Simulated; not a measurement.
# P: relaxing the atoms and GW levels

Method: DFT PBE, scalar-relativistic, plane waves, PAW, and further levels as typed in the inputs.

### Step 1. Starting point

It takes space group Cmce (No. 64, orthorhombic). Conventional cell: a = 3.316 Å, b = 10.484 Å, c = 4.379 Å, α = 90.00°, β = 90.00°, γ = 90.00°. P (site symmetry m) has 3 P at 2.22 to 2.24 Å as nearest neighbours.

As a file:

```xyz
4
Lattice="1.6582 -5.2420 0.0000 1.6582 5.2420 0.0000 0.0000 0.0000 4.3793" Properties=species:S:1:pos:R:3 pbc="T T T"
P     1.6582   -4.1766    0.3533
P     1.6582   -1.0654    2.5430
P     1.6582    4.1766    4.0260
P     1.6582    1.0654    1.8363
```

The structure comes from the Crystallography Open Database.

### Step 2. Relaxing the atoms: P, no spin

Contents of input.yaml:

```yaml
crystal:
  lattice:
    - [1.6582, -5.242, 0.0]
    - [1.6582, 5.242, 0.0]
    - [0.0, 0.0, 4.3793]
  atoms:
    - { symbol: P, position: [0.89838, 0.10162, 0.08068] }
    - { symbol: P, position: [0.60162, 0.39838, 0.58068] }
    - { symbol: P, position: [0.10162, 0.89838, 0.91932] }
    - { symbol: P, position: [0.39838, 0.60162, 0.41932] }
scf:
  occupations: { method: fixed }
output:
  forces: true
  stress: true
  eigenvalues: true
  write_density: true
  write_potential: true
  elf: true
  volumetric_format: npy
kpoints:
  mp_grid: { grid: [8, 8, 6] }
relax:
  f_tol: 0.003
  max_steps: 60
```

Launch:

```sh
$ dft run input.yaml --threads 8 --pin off --max-ram 22528MiB --backend cpu --events-out ev --progress --plain --runs-dir out
```

Q: Estimate wall time and peak memory on 8 threads of Intel Xeon Platinum 8488C (Sapphire Rapids), shared host.

About 2.8 s, with a peak of 0.5 GiB.
